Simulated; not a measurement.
# MgH2: relaxing cell and atoms and phonons, part 2 of 2

Aim: for MgH2, 2 runs in a chain (relaxing cell and atoms and phonons).

DFT PBEsol, scalar-relativistic, plane waves, PAW. Earlier steps stand in the parts before.

### 3 Phonons

It takes the final geometry of step 2.

File input.yaml:

```yaml
crystal:
  lattice:
    - [4.4756792411, 0.0, 0.0]
    - [0.0, 4.4756792411, 0.0]
    - [0.0, 0.0, 3.0088201238]
  atoms:
    - { symbol: Mg, position: [0.0, 0.0, 0.0] }
    - { symbol: Mg, position: [0.5, 0.5, 0.5] }
    - { symbol: H, position: [0.3045424167, 0.3045424167, 0.0] }
    - { symbol: H, position: [0.6954575833, 0.6954575833, 0.0] }
    - { symbol: H, position: [0.1954575833, 0.8045424167, 0.5] }
    - { symbol: H, position: [0.8045424167, 0.1954575833, 0.5] }
scf:
  occupations: { method: gaussian, width: 0.02 }
output:
  forces: true
  stress: true
  eigenvalues: true
kpoints:
  mp_grid: { grid: [6, 6, 10] }
hamiltonian:
  xc: pbesol
phonons:
  method: dfpt
  qmesh: [2, 2, 3]
  dielectric: true
  temperatures: { t_max: 700, t_step: 50 }
```

Command:

```sh
dft run input.yaml --threads 4 --pin off --max-ram 14336MiB --backend cpu --events-out ev --progress --plain --runs-dir out
```

The program printed:

```text
Warning: phonons.dielectric: true without phonons.rigid_motions: the static dielectric tensor ε⁰ will be withheld (ε∞, Z* and the rows of modes are given); for a crystal or a slab, whose only rigid motions are the translations, set phonons.rigid_motions: translations
Warning: the 6x6x10 k mesh does not hold 8 of the 12 requested q, among them q = (0, 0, 0.3333333333333333) of phonons.qmesh (the mesh's divisions times q: (0, 0, 3.333333333333333)), which it misses, and the deck smears. If the converged state has partly filled bands (fractional occupations, or a band filled at one k or k + q and empty at another: a metal; a gapped crystal whose smearing reaches a band edge, as Fermi-Dirac does for a gap under about twenty widths; or one whose k mesh leaves the Fermi level beyond a band edge at some k + q) the run will refuse this, after the SCF or at the pair pass of the first q whose k + q partners show such bands. For such a state the DFPT dynamical matrix is right only where every k + q is again a mesh point; elsewhere the standard formula can be wrong by tens of per cent, either way, and no printed residual shows it. A denser mesh that still misses q, a wider smearing or a smaller q is no way out. Set kpoints.mp_grid.grid to [6, 6, 9] or [6, 6, 12] (the nearest of its shape that hold every requested q), or request only what the mesh holds: a phonons.qmesh that divides it on every axis, and phonons.qpoints at whole multiples of one over its divisions, as fractions or to nine digits, the zone centre as exact zeros. A gapped crystal also runs, where the solve resolves each spin channel's highest filled band from its lowest empty one, once each channel fills one whole number of bands, its own, at every k and k + q: narrow scf.occupations.width, sample the band edges or, without spin polarisation, set scf.occupations.method: fixed. (Under kpoints.mp_grid.kspacing, state the divisions in grid instead.)
Warning: the 6x6x10 k mesh does not hold 8 of the 12 requested q, among them q = (0, 0, 0.3333333333333333) of phonons.qmesh (the mesh's divisions times q: (0, 0, 3.333333333333333)), which it misses. Where each spin channel of the converged state fills one whole number of bands, its own, at every k and k + q (a gapped crystal under scf.occupations.method: fixed, without spin polarisation, is such a state), the run solves such a q all the same, unless at one of those points the solve does not resolve a channel's highest filled band from its lowest empty one, which the run refuses. Under fixed, such a level at k + q alone can be filled evenly and the q solved. (A deck that smears also gets another warning, for the case where the state has partly filled bands and the run refuses instead; the finer mesh named there holds every requested q in both cases.) The frequencies at such a q can be far from converged at a cutoff and a k mesh at which those at every q on the mesh look sound, and no residual printed for that q shows it. By this code's own reading, close to the zone centre a longitudinal mode feels the field of what the charges at that q miss their sum rule by, which dies only as the k mesh converges (phonons.dielectric: true does not show it: what its charges miss the rule by is not the k mesh's). Close to the zone centre an acoustic frequency is small, so that the error which scf.convergence.dr2_threshold leaves can be large beside it, whatever the k mesh. On a coarse k mesh these two do not account for the whole error. At q on the mesh, agreement between cutoffs or with finite displacements says nothing of such a q. Set kpoints.mp_grid.grid to [6, 6, 12] (the nearest finer one of its shape that holds every requested q; a coarser one that holds them is less converged in the k mesh), or request only what the mesh holds: a phonons.qmesh that divides it on every axis, and phonons.qpoints at whole multiples of one over its divisions, as fractions or to nine digits, the zone centre as exact zeros. Or, where the run solves it, keep q and converge basis.ecutwfc and the k mesh at this q itself; a dispersion between mesh points is phonons.qpath's, interpolated from a phonons.qmesh that the k mesh holds. (Under kpoints.mp_grid.kspacing, state the divisions in grid instead.) On the mesh or off it, a q close to the zone centre keeps the error that scf.convergence.dr2_threshold leaves: see that key's entry in the input reference.
Warning: RAYON_NUM_THREADS=4 ignored (pool sized by the plan → 4); use --threads N
Engine: dft, x86_64-unknown-linux-gnu
Pseudopotentials: kind: paw
Pseudopotential: Mg, paw, valence charge 10, recommended cutoff 420 eV (normal), Mg.paw
Pseudopotential: H, paw, valence charge 1, recommended cutoff 420 eV (normal), H.paw
Functional definition: PBEsol
  exchange = pbesol_x
  correlation = pbesol_c
Crystal: 6 atoms, lattice volume = 60.272 Å³
Basis set: ecut = 420 eV (smoothed over ±3.0 %; plane waves to 437.0 eV, density to 1747.9 eV), 1235 PW (Γ), exchange–correlation on 64×64×48 points (8 copies of the dense FFT grid, shifted against one another)
Bands: 18, of which v1, the nominal top of the filled ones, is band 12 counted from 1 (11 counted from 0)
Symmetry: 16 space group operations
k-points: 184 of 360 (irreducible under 1 space group operation, time reversal used)
Non-local potential: Mg, projectors of the file, l = 0: 3, l = 1: 2, l = 2: 1
Non-local potential: H, projectors of the file, l = 0: 2, l = 1: 1
PAW form: soft (Blöchl's): semilocal exchange-correlation on the pseudo side does not see the compensation charge
PAW frozen core: Mg, regenerated for the run's functional, and the local potential with it (the file was generated under x = pbe(κ = 0.804, μ = 0.2195149727645171), c = pbe(β = 0.06672455060314922))
PAW one-centre angular grid: Mg, 110 points (default); XC on 64 Gauss nodes
PAW one-centre angular grid: H, 110 points (default); XC on 64 Gauss nodes
Initial density: superposition of atomic densities (neutral atoms: chi_scale 0, normalization atom), corrected by the library's trained network
Initial wavefunctions: pseudopotential atomic-orbital guess
Functional: x = pbesol(κ = 0.804, μ = 0.12345679012345678), c = pbesol(β = 0.046)
SCF iter   1: F=—  HF=-3887.796539 eV  |F-HF|=—  |Δ(HF+E_count)|=         —  Δρ=7.69e-3  dr2=2.55e-2  ethr=1.77e-3  ⟨swp⟩=6.0  Hψ=16721  notcnv=0
preconditioner: auto → none  [insulator: Δε(μ)=3.496 eV  Ē_g=9.979 eV  σ=0.020 eV  W_gap=1.00  n_scr=10 (ndim 8)  ℏωp=13.5 eV  f_vac=0.000  D(μ)=0.00/eV (n_scr^D=0)  ε∞_Penn≈2.8]
SCF iter   2: F=—  HF=-3887.788037 eV  |F-HF|=—  |Δ(HF+E_count)|=   8.50e-3  Δρ=2.64e-3  dr2=3.01e-3  ethr=1.06e-4  ⟨swp⟩=1.8  Hψ=5140  notcnv=0  defer=140
SCF iter   3: F=—  HF=-3887.787022 eV  |F-HF|=—  |Δ(HF+E_count)|=   1.01e-3  Δρ=1.22e-4  dr2=3.27e-6  ethr=1.25e-5  ⟨swp⟩=2.0  Hψ=4120  notcnv=0  defer=320
SCF iter   4: F=—  HF=-3887.787021 eV  |F-HF|=—  |Δ(HF+E_count)|=   6.34e-7  Δρ=4.92e-5  dr2=5.96e-7  ethr=1.36e-8  ⟨swp⟩=2.0  Hψ=4603  notcnv=0  defer=320
SCF iter   5: F=—  HF=-3887.787021 eV  |F-HF|=—  |Δ(HF+E_count)|=   6.60e-8  Δρ=1.03e-5  dr2=2.21e-8  ethr=2.48e-9  ⟨swp⟩=2.0  Hψ=5194  notcnv=0  defer=320
SCF iter   6: F=—  HF=-3887.787021 eV  |F-HF|=—  |Δ(HF+E_count)|=   2.63e-8  Δρ=6.55e-7  dr2=1.44e-10  ethr=9.20e-11  ⟨swp⟩=2.1  Hψ=4849  notcnv=0  defer=320
SCF iter   7: F=-3887.787021 eV  HF=-3887.787021 eV  |F-HF|=4.55e-13  |Δ(HF+E_count)|=  1.59e-10  Δρ=6.54e-8  dr2=1.31e-12  ethr=1.00e-12  ⟨swp⟩=9.3  Hψ=16261  notcnv=0
SCF 1 converged in 7 iterations: F = -3887.787021 eV  dr2 = 1.31e-12
DFPT response loops at Γ: preconditioner auto → none (the input reference at scf.mixing.eps_inf says where Resta's filter doesn't serve); β = 0.50; Broyden in place of MSR1
── the response to a field inside a basis, on 6×6×10 k-points: an SCF that follows is theirs, and a resumed run solves both again ──
Bands: 13, of which v1, the nominal top of the filled ones, is band 12 counted from 1 (11 counted from 0)
k-points: 30 of 360
[... 2 lines left out ...]
Eigensolver: Dense (30 Hₖ)
[... 5 lines left out ...]
SCF 1 converged in 4 iterations: F = -3887.600176 eV  dr2 = 1.80e-9
DFPT response loops at Γ: mixed as the last ones told, above
phonons.qmesh, q = [0.0000, 0.0000, 0.3333]: solved on the whole k mesh, with every displacement of the atoms that it solves, because it does not carry the k mesh onto itself
NSCF: frozen V_eff on 720 k-points
DFPT response loops at q = (0, 0, 0.3333333333333333) (fractional): mixed as the last ones told, above
NSCF: frozen V_eff on 60 k-points
WARN: eigensolver did not converge (k=54): 1 band(s) unlocked after 20 sweeps at ethr=1.04e-12 eV (storage-precision floor; scheduled 1.00e-12 eV) (lowest unlocked band 17, counted from 0; max residual 6.56e-6 eV among the unlocked bands, 6.56e-6 eV over every band; other slots of this pass that fall short are told together in one closing line; warning suppressed until the next SCF loop or pass starts)
NSCF: frozen V_eff on 240 k-points
DFPT response loops at q = (0, -0.5, 0) (fractional): preconditioner auto → Resta (q_TF=auto, 2.340 Å⁻¹)  ε∞=4.1 (no band partly filled); β = 1.00, the filter's whole step (`scf.mixing.beta` (0.50) is not read by the response loops at its default; to damp them type it under 1.00, their step now; it binds the ground state too); Broyden in place of MSR1
phonons.qmesh, q = [0.0000, -0.5000, 0.3333]: solved on the whole k mesh, with every displacement of the atoms that it solves, because it does not carry the k mesh onto itself
NSCF: frozen V_eff on 720 k-points
DFPT response loops at q = (0, -0.5, 0.3333333333333333) (fractional): mixed as the last ones told, above
NSCF: frozen V_eff on 240 k-points
DFPT response loops at q = (-0.5, -0.5, 0) (fractional): mixed as the last ones told, above
phonons.qmesh, q = [-0.5000, -0.5000, 0.3333]: solved on the whole k mesh, with every displacement of the atoms that it solves, because it does not carry the k mesh onto itself
NSCF: frozen V_eff on 720 k-points
DFPT response loops at q = (-0.5, -0.5, 0.3333333333333333) (fractional): preconditioner auto → none (the input reference at scf.mixing.eps_inf says where Resta's filter doesn't serve); β = 0.50; Broyden in place of MSR1
SCF converged after 7 iterations
Free energy (F): -3887.787021 eV
Harris-Foulkes:  -3887.787021 eV  (|F-HF|=4.55e-13)
Internal energy: -3887.787021 eV  (E = F + TS)
E sigma→0 (E₀):  -3887.787021 eV
Fermi energy:    3.784682 eV
--- Per-component energies (eV) ---
  E_band       = -745.922682
  E_kinetic    = 206.910139
  E_local      = -3434.558239  (includes V_loc(G=0)·N_el)
  E_nonlocal   = 197.155220
  E_hartree    = 1230.541673
  E_xc         = -93.448212
  E_vxc        = -121.456694  (∫ρ·V_xc dr)
  E_paw        = -563.879108  (= ΣΔE_a)
  E_vpaw       = -55.052438  (= ΣTr[D̂ρ^β])
  E_aug_tail   = -0.004019  (compensation charges beyond the density's cutoff)
  E_ewald      = -1430.622200
  E_core_change = 0.117725  (= ΣΔE_core)
  E_smearing   = -0.000000  (= −TS)
  E_closure    = -0.000000  (closes the sum)
  Σ components = -3887.787021   (vs F -3887.787021, Δ=0.00e0)
--- Forces (eV/Å), atoms counted from 1 ---
  atom   1  Mg     0.00000000    -0.00000000    -0.00000000
  atom   2  Mg     0.00000000    -0.00000000    -0.00000000
  atom   3  H     -0.00103095    -0.00103095    -0.00000000
  atom   4  H      0.00103095     0.00103095     0.00000000
  atom   5  H      0.00103095    -0.00103095    -0.00000000
  atom   6  H     -0.00103095     0.00103095     0.00000000
  max |Σ_I F_I| component: 2.17e-19 eV/Å
--- Stress (GPa, compression-positive) ---
        0.000202       0.000000      -0.000000
        0.000000       0.000202       0.000000
       -0.000000       0.000000      -0.023969
  P = ⅓ Tr σ = -0.0079 GPa (-0.079 kbar)
  Under the smooth cutoff the Pulay correction holds only the density cutoff's part. Without it: P = -0.0078 GPa
--- Band table (eV; the first three rows and the last of 184) ---
  k-point 0: bands = ["-71.2650", "-71.2640", "-38.2220", "-38.2220", "-38.2016", "-38.2016", "-38.1848", "-38.1820", "-4.6666", "0.4904", "0.4904", "1.5355", "6.4058", "6.9631", "11.0737", "11.0737", "12.8105", "13.0320"]
  k-point 1: bands = ["-71.2648", "-71.2638", "-38.2215", "-38.2215", "-38.2014", "-38.2014", "-38.1882", "-38.1854", "-4.5144", "0.5925", "0.5925", "1.5374", "6.5712", "7.0238", "11.0792", "11.1608", "11.1608", "12.6873"]
  k-point 2: bands = ["-71.2641", "-71.2633", "-38.2202", "-38.2202", "-38.2009", "-38.2009", "-38.1969", "-38.1946", "-4.0628", "0.8829", "0.8829", "1.4389", "7.0674", "7.0704", "9.6214", "11.2023", "11.2023", "12.1182"]
  k-point 183: bands = ["-71.2621", "-71.2621", "-38.2190", "-38.2190", "-38.2167", "-38.2167", "-38.2000", "-38.2000", "0.0304", "0.0304", "0.9694", "0.9694", "5.6618", "5.6618", "5.8646", "5.8646", "14.9839", "14.9839"]
--- Phonons (Γ-DFPT): 4 representative perturbations + reference, on 184 of 360 k-points (Σ response iterations 14) ---
  k mesh reduced under 1 symmetry operation, with k and −k counted as one. Each operation leaves every solved perturbation unchanged. A smaller set is not considered because the run solves the response to a homogeneous field
  ASR residual: 3.854e-5 → 0.000e0 eV/Å²; symmetrization residual: 1.271e-7 eV/Å²
  ASR residual per site (eV/Å²): 3.85e-5 3.85e-5 7.29e-6 7.29e-6 7.29e-6 7.29e-6
  Γ frequencies (cm⁻¹): 0.00 0.00 0.00 181.26 237.04 297.81 297.81 488.49 488.49 737.68 881.76 990.34 990.34 1123.20 1208.16 1208.16 1311.20 1472.89
  ε∞ (high-frequency dielectric tensor):
        4.170136    -0.000000     0.000000
       -0.000000     4.170136     0.000000
        0.000000     0.000000     4.220140
  ε⁰ (static dielectric tensor): not given — the deck does not say what the cell's rigid motions are, and on a molecule in a box or a wire the rigid rotations would enter the sum over the modes at Γ. For a crystal or a slab, whose only rigid motions are the translations, set phonons.rigid_motions: translations.
  Born effective charges Z* (e; rows j = field, columns β = displacement):
    site 0:
         1.84450    0.12174   -0.00000
         0.12174    1.84450   -0.00000
        -0.00000   -0.00000    1.95335
    site 1:
         1.84450   -0.12174   -0.00000
        -0.12174    1.84450    0.00000
        -0.00000    0.00000    1.95335
    site 2:
        -0.92225   -0.21589    0.00000
        -0.21589   -0.92225    0.00000
         0.00000   -0.00000   -0.97667
    site 3:
        -0.92225   -0.21589    0.00000
        -0.21589   -0.92225    0.00000
         0.00000   -0.00000   -0.97667
    site 4:
        -0.92225    0.21589    0.00000
         0.21589   -0.92225    0.00000
         0.00000   -0.00000   -0.97667
    site 5:
        -0.92225    0.21589    0.00000
         0.21589   -0.92225    0.00000
         0.00000    0.00000   -0.97667
  Z* charge neutrality: 4.249e-2 e pre-enforcement
  solved inside a basis spanned on kpoints, on 6×6×10 k-points, its susceptibility summed on 10×10×14: ε∞ is read to err by 3.7e-2, Z* by 2.8e-2 e (field_mesh: kpoints solves on kpoints); Z* is corrected for what the basis lacks
  optical modes at Γ without the LO–TO term, one row a degenerate level:
      ω (cm⁻¹)  modes    IR ((D/Å)²/amu)
        181.26      1             0.0000
        237.04      1             0.0000
        297.81      2             1.0296
        488.49      2            86.1854
        737.68      1             0.0000
        881.76      1            94.5729
        990.34      2             0.0000
       1123.20      1             0.0000
       1208.16      2            90.0290
       1311.20      1             0.0000
       1472.89      1             0.0000
  optical modes at Γ + LO–TO along q̂ = [1.0000, 0.0000, 0.0000]:
      ω (cm⁻¹)  modes    IR ((D/Å)²/amu)
        181.26      1             0.0000
        237.04      1             0.0000
        297.81      1             0.5148
        299.76      1             0.0367
        488.49      1            43.0927
        708.53      1            20.6276
        737.68      1             0.0000
        881.76      1            94.5729
        990.34      2             0.0000
       1123.20      1             0.0000
       1208.16      1            45.0145
       1311.20      1             0.0000
       1395.39      1            67.9578
       1472.89      1             0.0000
  optical modes at Γ + LO–TO along q̂ = [0.0000, 1.0000, 0.0000]:
      ω (cm⁻¹)  modes    IR ((D/Å)²/amu)
        181.26      1             0.0000
        237.04      1             0.0000
        297.81      1             0.5148
        299.76      1             0.0367
        488.49      1            43.0927
        708.53      1            20.6276
        737.68      1             0.0000
        881.76      1            94.5729
        990.34      2             0.0000
       1123.20      1             0.0000
       1208.16      1            45.0145
       1311.20      1             0.0000
       1395.39      1            67.9578
       1472.89      1             0.0000
  optical modes at Γ + LO–TO along q̂ = [0.0000, 0.0000, 1.0000]:
      ω (cm⁻¹)  modes    IR ((D/Å)²/amu)
        181.26      1             0.0000
        237.04      1             0.0000
        297.81      2             1.0296
        488.49      2            86.1854
        737.68      1             0.0000
        990.34      2             0.0000
       1123.20      1             0.0000
       1208.16      2            90.0290
       1253.20      1            94.5729
       1311.20      1             0.0000
       1472.89      1             0.0000
--- Phonons (arbitrary-q DFPT): 6 irreducible q on the 2×2×3 mesh ---
  q = [0.0000, 0.0000, 0.0000] (star 1, of the zone-centre solve; hermiticity 4.01e-8, symmetrization 2.00e-8): -0.00 -0.00 0.00 181.26 237.04 297.81 297.81 488.49 488.49 737.68 881.76 990.34 990.34 1123.20 1208.16 1208.16 1311.20 1472.89
  q = [0.0000, 0.0000, 0.3333] (star 2, 6 solved perturbations on 360 of 360 k-point pairs, because it does not carry the k mesh onto itself; hermiticity 1.90e-8, symmetrization 6.68e-8): 132.21 132.21 241.28 241.28 296.50 323.73 429.01 546.15 546.15 655.64 1054.92 1054.92 1151.09 1201.17 1201.17 1215.17 1348.73 1428.59
  q = [0.0000, -0.5000, 0.0000] (star 2, 6 solved perturbations on 120 of 360 k-point pairs; hermiticity 2.97e-8, symmetrization 8.57e-14): 145.40 145.40 195.05 195.05 222.43 222.43 442.96 442.96 715.56 715.56 932.99 932.99 1061.93 1061.93 1242.22 1242.22 1449.36 1449.36
  q = [0.0000, -0.5000, 0.3333] (star 4, 6 solved perturbations on 360 of 360 k-point pairs, because it does not carry the k mesh onto itself; hermiticity 1.92e-8, symmetrization 8.92e-8): 167.35 167.35 192.58 192.58 339.52 339.52 491.69 491.69 602.27 602.27 1020.96 1020.96 1079.78 1079.78 1268.40 1268.40 1408.50 1408.50
  q = [-0.5000, -0.5000, 0.0000] (star 1, 4 solved perturbations in 396 linear systems a pass and spin channel, the states on 120 of 360 k-point pairs; hermiticity 3.34e-8, symmetrization 3.61e-13): 99.34 99.34 149.77 149.77 272.46 272.46 529.59 529.59 678.50 678.50 969.86 969.86 1019.99 1019.99 1213.67 1213.67 1448.71 1448.71
  q = [-0.5000, -0.5000, 0.3333] (star 2, 6 solved perturbations on 360 of 360 k-point pairs, because it does not carry the k mesh onto itself; hermiticity 1.79e-8, symmetrization 6.91e-8): 127.26 127.26 237.14 237.14 319.33 319.33 536.08 536.08 561.05 561.05 1054.08 1054.08 1083.00 1083.00 1215.06 1215.06 1424.37 1424.37
  sum rule: each row above includes the acoustic sum rule's correction from the zone centre's row sums; it moved no ω² by more than (1.42 cm⁻¹)²
  mesh force constants: q→R imaginary residual 1.32e-16; ASR residual 3.854e-5 → 0.000e0 eV/Å²; symmetrization residual 7.105e-15 eV/Å²
  density of states and harmonic sums: on the 14×14×21 q-mesh, interpolated from the force constants of a 2×2×3 supercell (with the dipole–dipole term)
  largest difference from the sums on the solved wave vectors: F 2.38e-2 eV, S 5.71e-5 and C_V 2.03e-5 eV/K
  zero-point energy: 0.806571 eV/cell   skipped modes (ω ≤ 0): 3   left out of the sums: 4.05e-5 of the cell's modes: C_V's classical limit lies that fraction below 3 k_B per atom; for a crystal, a wire or a layer, F and S can be off by more, and a phonons.interpolated_qmesh denser along its periods is the remedy for the sampling
```

Wall time 3.8 min (4 threads of Intel Xeon Platinum 8375C at 2.90GHz (Ice Lake), shared host); peak memory 1.2 GiB.

Harmonic thermodynamics from phthermo.tsv, per atom:

```
T (K)  F_vib (meV)  S (k_B)  C_V (k_B)
    0        134.4     0.00       0.00
   50        134.4     0.05       0.16
  100        133.7     0.28       0.53
  150        131.9     0.55       0.82
  200        129.0     0.82       1.05
  250        124.9     1.07       1.26
  300        119.7     1.32       1.45
  350        113.5     1.56       1.63
  400        106.3     1.79       1.79
  450         98.1     2.01       1.93
  500         89.0     2.22       2.06
  550         79.0     2.42       2.17
  600         68.2     2.61       2.26
  650         56.5     2.80       2.34
  700         44.1     2.97       2.41
```

### 4 Summary of results

This closing draws on all 2 parts.

```
step  volume (Å³/atom)  pressure (GPa)  energy (eV)  gap on the mesh (eV)   time
   2             10.05             0.0    -3887.787                  3.57  6.1 s
```

| quantity | value |
| --- | --- |
| relaxed cell, step 2 | a = 4.476 Å, b = 4.476 Å, c = 3.009 Å, α = 90.00°, β = 90.00°, γ = 90.00° |
| highest frequency on the q mesh (Γ without the LO field) | 1473 cm⁻¹ |
| zero-point energy | 134.4 meV/atom |
| S and C_V at 300 K | 1.32 and 1.45 k_B/atom |

On the given q mesh all modes are real. At 300 K the heat capacity has reached 48 % of the Dulong–Petit value: stiff, high modes are still partly frozen out. Measured lattice constant a of MgH2: 4.5198 Å (a printed reference work, monograph). This calculation gives 4.476 Å (-1.0 %). Measured lattice constant c of MgH2: 3.025 Å (a printed reference work, monograph). This calculation gives 3.009 Å (-0.5 %). That is the cell relaxed with PBEsol, without thermal expansion or zero-point motion.

The gaps are Kohn-Sham values of a semilocal functional, not quasiparticle or optical gaps. Such gaps usually fall short of the measured ones.
